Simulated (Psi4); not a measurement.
**KCl (SMILES [Cl][K]): B3LYP/def2-TZVPPD**

What is the vertical ionisation energy of KCl at B3LYP/def2-TZVPPD? 

The results are computed with Psi4 1.11.

4 further runs of the same task are left out: 3 that didn't finish, 1 set aside as unsound or not needed.

**Experimental background.**

The values below come from reference works and describe the KCl monomer, not the dimer that also occurs in the vapour, nor the solid.

Thermochemistry gives the enthalpy of formation from the elements as −214.7 ± 0.4 kJ/mol at 298 K and −212.9 ± 0.4 kJ/mol at 0 K [2]. An older compilation has −215.9 kJ/mol [1]. For the bond energy, compiled thermochemical data give 101.5 kcal/mol at 298 K, for dissociation into gaseous K and Cl atoms [4]. The same figure appears elsewhere [5], beside an experimental bond energy of 101.7 kcal/mol [6]. To turn the 298 K value into a static well depth, one subtracts roughly 0.6 kcal/mol of thermal enthalpy and adds roughly 0.4 kcal/mol of zero-point energy, and a calculation without spin-orbit coupling gives a depth greater by a further 0.8 kcal/mol or so, because it misses the lowering of the chlorine atom's ground level.

Measurements of molecular geometry give an equilibrium distance of 266.7 pm for K³⁵Cl [7], also quoted as 0.267 nm [8].

Vibrational measurements place the stretch of K³⁵Cl at 279.8 cm⁻¹, labelled a fundamental [7]. The number is probably the harmonic constant instead, and is best compared with a computed harmonic wavenumber.

Measurements of the electric dipole moment give 34.28 × 10⁻³⁰ C m for K³⁵Cl [7]; other entries are 10.27 D [9] and 10.3 D [10]. Converted to the same unit, the three agree to about 0.01 D once rounding is allowed for.

Nuclear quadrupole coupling at ³⁵Cl has a magnitude of only 0.04 MHz [11], an old value given to one figure. It is tiny beside the coupling of covalently bound chlorine, as expected for a nearly spherical chloride ion.

Ionisation and electron-attachment energetics give a first ionisation energy of 8.0 ± 0.4 eV, marked as less certain [2], and an electron affinity of 0.582 ± 0.01 eV [3]. The former is thus much the looser constraint on a calculation.

Sources

[1] a printed reference work, on thermodynamic formation data of inorganic substances
[2] a printed reference work, on gas-phase ionization energies and ion thermochemistry of chlorine compounds
[3] a printed reference work, on electron affinities of molecules and radicals
[4] a printed reference work, on bond dissociation energies of gaseous molecules
[5] a printed reference work, on lone pairs, electronegativity and diatomic bond energies
[6] a printed reference work, on polar covalence and bond energies of gaseous halides
[7] a printed reference work, on ionic bonding in gas-phase alkali halide molecules
[8] a printed reference work, on ionic bonding in diatomic molecules
[9] a printed reference work, on bond lengths and dipole moments of small molecules
[10] a printed reference work, on intermolecular forces, dipole moments and molecular polarizabilities
[11] a printed reference work, on nuclear quadrupole coupling in diatomic halides

The runs below aren't set against these values.

## (1) The system as given

KCl: 2 atoms, total charge 0, spin state singlet. As SMILES, `[Cl][K]`. Geometry: relaxed at PBE0-D4/def2-TZVP.

Bond lengths: Cl1–K2 2.684 Å.

## (2) Energy and forces at B3LYP/def2-TZVPPD

clk.json

```json
{
 "schema_name": "qcschema_input",
 "schema_version": 1,
 "molecule": {
  "schema_name": "qcschema_molecule",
  "schema_version": 2,
  "symbols": ["Cl", "K"],
  "geometry": [2.15910658, -0.76639733, 1.08800982, -2.15910658, 0.76639733, -1.08800982],
  "molecular_charge": 0,
  "molecular_multiplicity": 1,
  "fix_symmetry": "c1"
 },
 "driver": "gradient",
 "model": {
  "method": "b3lyp",
  "basis": "def2-TZVPPD"
 },
 "keywords": {
  "puream": true,
  "e_convergence": 1e-09,
  "d_convergence": 1e-08,
  "scf_type": "pk",
  "dft_radial_points": 99,
  "dft_spherical_points": 590,
  "scf_properties": ["MAYER_INDICES", "WIBERG_LOWDIN_INDICES", "LOWDIN_CHARGES"]
 }
}
```

On the command line:

```
psi4 --qcschema clk.json -n 1 --memory 2200MB
```

stdout:

```text
[...]
  Running in c1 symmetry.
[...]
  Nuclear repulsion =   63.675166598412730
[...]
  Multiplicity = 1
[...]
  Nalpha       = 18
  Nbeta        = 18
[...]
    Number of basis functions: 87
[...]
   @RKS iter   1: -1060.13268730010600   -2.80947e-01   5.77853e-03 DIIS/ADIIS
[...]
   @RKS iter  11: -1060.24657243304728   -1.59162e-12   1.47428e-09 DIIS
[...]
    Orbital Energies [Eh]
    ---------------------
    Doubly Occupied:
       1A   -129.808899     2A   -101.384336     3A    -13.222568
       4A    -10.564746     5A    -10.564746     6A    -10.564113
       7A     -9.316949     8A     -7.072913     9A     -7.072705
      10A     -7.072705    11A     -1.392198    12A     -0.760532
      13A     -0.760532    14A     -0.760495    15A     -0.665624
      16A     -0.222649    17A     -0.214304    18A     -0.214304
[...]
  @RKS Final Energy: -1060.24657243304728
   => Energetics <=
    Nuclear Repulsion Energy =             63.6751665984127300
    One-Electron Energy =               -1589.2350479721067131
    Two-Electron Energy =                 515.0880949333692342
    DFT Exchange-Correlation Energy =     -49.7747859927224923
    Empirical Dispersion Energy =           0.0000000000000000
    VV10 Nonlocal Energy =                  0.0000000000000000
    Total Energy =                      -1060.2465724330472767
[...]
 Multipole Moments:
 ------------------------------------------------------------------------------------
     Multipole            Electronic (a.u.)      Nuclear  (a.u.)        Total (a.u.)
 ------------------------------------------------------------------------------------
 L = 1.  Multiply by 2.5417464519 to convert [e a0] to [Debye]
 Dipole X            :          0.0000000            0.0000000            0.0000000
 Dipole Y            :          0.0000000           -0.0000000            0.0000000
 Dipole Z            :         -3.8872186           -0.1389513           -4.0261699
 Magnitude           :                                                    4.0261699
[...]
  -Total Gradient:
     Atom            X                  Y                   Z
    ------   -----------------  -----------------  -----------------
       1       -0.000000000229    -0.000000000098    -0.002938144561
       2        0.000000000229     0.000000000098     0.002930994335
[...]
```

The result, in JSON:

```text
{
 "driver": "gradient",
 "model": {
  "method": "b3lyp",
  "basis": "def2-TZVPPD"
 },
 "success": true,
 "return_result": [-2.290226148097633e-10, -9.796897628553758e-11, -0.002938144560944319, 2.290796160350067e-10, 9.802075904092801e-11, 0.0029309943353584677],
 "properties": {
  "calcinfo_nbasis": 87,
  "calcinfo_nmo": 87,
  "calcinfo_nalpha": 18,
  "calcinfo_nbeta": 18,
  "calcinfo_natom": 2,
  "nuclear_repulsion_energy": 63.67516659841273,
  "return_energy": -1060.2465724330473,
  "return_gradient": [-2.290226148097633e-10, -9.796897628553758e-11, -0.002938144560944319, 2.290796160350067e-10, 9.802075904092801e-11, 0.0029309943353584677],
  "scf_one_electron_energy": -1589.2350479721067,
  "scf_two_electron_energy": 515.0880949333692,
  "scf_xc_energy": -49.77478599272249,
  "scf_dipole_moment": [3.688585395962326e-08, 1.5767032236151974e-08, -4.026169893105298],
  "scf_total_energy": -1060.2465724330473,
  "scf_total_gradient": [-2.290226148097633e-10, -9.796897628553758e-11, -0.002938144560944319, 2.290796160350067e-10, 9.802075904092801e-11, 0.0029309943353584677],
  "scf_iterations": 11
 }
}
```

It took 10 s on 1 thread of Intel Xeon at 2.70GHz, shared host; peak memory 0.57 GiB.

## (3) The doublet cation, same level

job.inp

```
memory 2200 MB

molecule {
  1 2
  Cl     1.142550    -0.405560     0.575750
  K     -1.142550     0.405560    -0.575750
  units angstrom
  symmetry c1
  no_reorient
  no_com
}

set globals {
  basis def2-TZVPPD
  reference uks
  puream true
  e_convergence 1e-09
  d_convergence 1e-08
  scf_type pk
  dft_radial_points 99
  dft_spherical_points 590
  maxiter 100
}

energy_value, wavefunction = gradient('b3lyp', return_wfn=True)
```

On the command line:

```
psi4 -n 1 job.inp job.out
```

job.out:

```text
[...]
  Running in c1 symmetry.
[...]
  Nuclear repulsion =   63.675166553815153
[...]
  Multiplicity = 2
[...]
  Nalpha       = 18
  Nbeta        = 17
[...]
    Number of basis functions: 87
[...]
   @UKS iter   1: -1059.90943217034260   -4.20341e-02   2.92238e-03 ADIIS/DIIS
[...]
   @UKS iter  13: -1059.92330867051805   -3.18323e-11   3.30983e-09 DIIS
[...]
   @S^2 Observed:                7.531866163E-01
[...]
    Orbital Energies [Eh]
    ---------------------
    Alpha Occupied:
       1A   -130.002701     2A   -101.768393     3A    -13.417274
       4A    -10.759377     5A    -10.759261     6A    -10.758892
       7A     -9.697624     8A     -7.470402     9A     -7.447988
      10A     -7.447661    11A     -1.587639    12A     -1.048986
      13A     -0.954075    14A     -0.953289    15A     -0.950485
      16A     -0.602441    17A     -0.554778    18A     -0.547711
    Alpha Virtual:
      19A     -0.201530    20A     -0.132997    21A     -0.131307
      22A     -0.130134    23A     -0.092827    24A     -0.092706
      25A     -0.092284    26A     -0.087058    27A     -0.086736
[...]
  @UKS Final Energy: -1059.92330867051805
   => Energetics <=
    Nuclear Repulsion Energy =             63.6751665538151528
    One-Electron Energy =               -1579.2899916321980527
    Two-Electron Energy =                 505.2436191390273166
    DFT Exchange-Correlation Energy =     -49.5521027311624138
    Empirical Dispersion Energy =           0.0000000000000000
    VV10 Nonlocal Energy =                  0.0000000000000000
    Total Energy =                      -1059.9233086705180540
[...]
 Multipole Moments:
 ------------------------------------------------------------------------------------
     Multipole            Electronic (a.u.)      Nuclear  (a.u.)        Total (a.u.)
 ------------------------------------------------------------------------------------
 L = 1.  Multiply by 2.5417464519 to convert [e a0] to [Debye]
 Dipole X            :          2.5801838           -4.3182132           -1.7380294
 Dipole Y            :         -0.9158630            1.5327947            0.6169316
 Dipole Z            :          1.3001977           -2.1760196           -0.8758220
 Magnitude           :                                                    2.0416696
[...]
  -Total Gradient:
     Atom            X                  Y                   Z
    ------   -----------------  -----------------  -----------------
       1       -0.025443292414     0.009031361217    -0.012821299508
       2        0.025436006463    -0.009028774983     0.012817627986
[...]
```

It took 14 s on 1 thread of Intel Xeon at 2.70GHz, shared host; peak memory 0.57 GiB.

## (4) Summary of results

At B3LYP/def2-TZVPPD:

```
                                          quantity           value
                         singlet KCl: total energy  -1060.24657 Eh
                        singlet KCl: dipole moment         10.23 D
                          singlet KCl: HOMO energy        -5.83 eV
                          singlet KCl: LUMO energy        -1.63 eV
                        singlet KCl: HOMO–LUMO gap         4.20 eV
             singlet KCl: largest force on an atom      0.151 eV/Å
                      doublet cation: total energy  -1059.92331 Eh
doublet cation: HOMO energy (highest over α and β)       -14.50 eV
 doublet cation: LUMO energy (lowest over α and β)       -11.91 eV
                              doublet cation: ⟨S²⟩           0.753
          doublet cation: largest force on an atom      1.537 eV/Å
vertical ionisation energy (to the doublet cation)        8.796 eV
```

In words: Removing an electron at fixed nuclei costs 8.80 eV (849 kJ/mol). The negative HOMO energy of the first species, 5.83 eV, lies 2.96 eV below that difference.
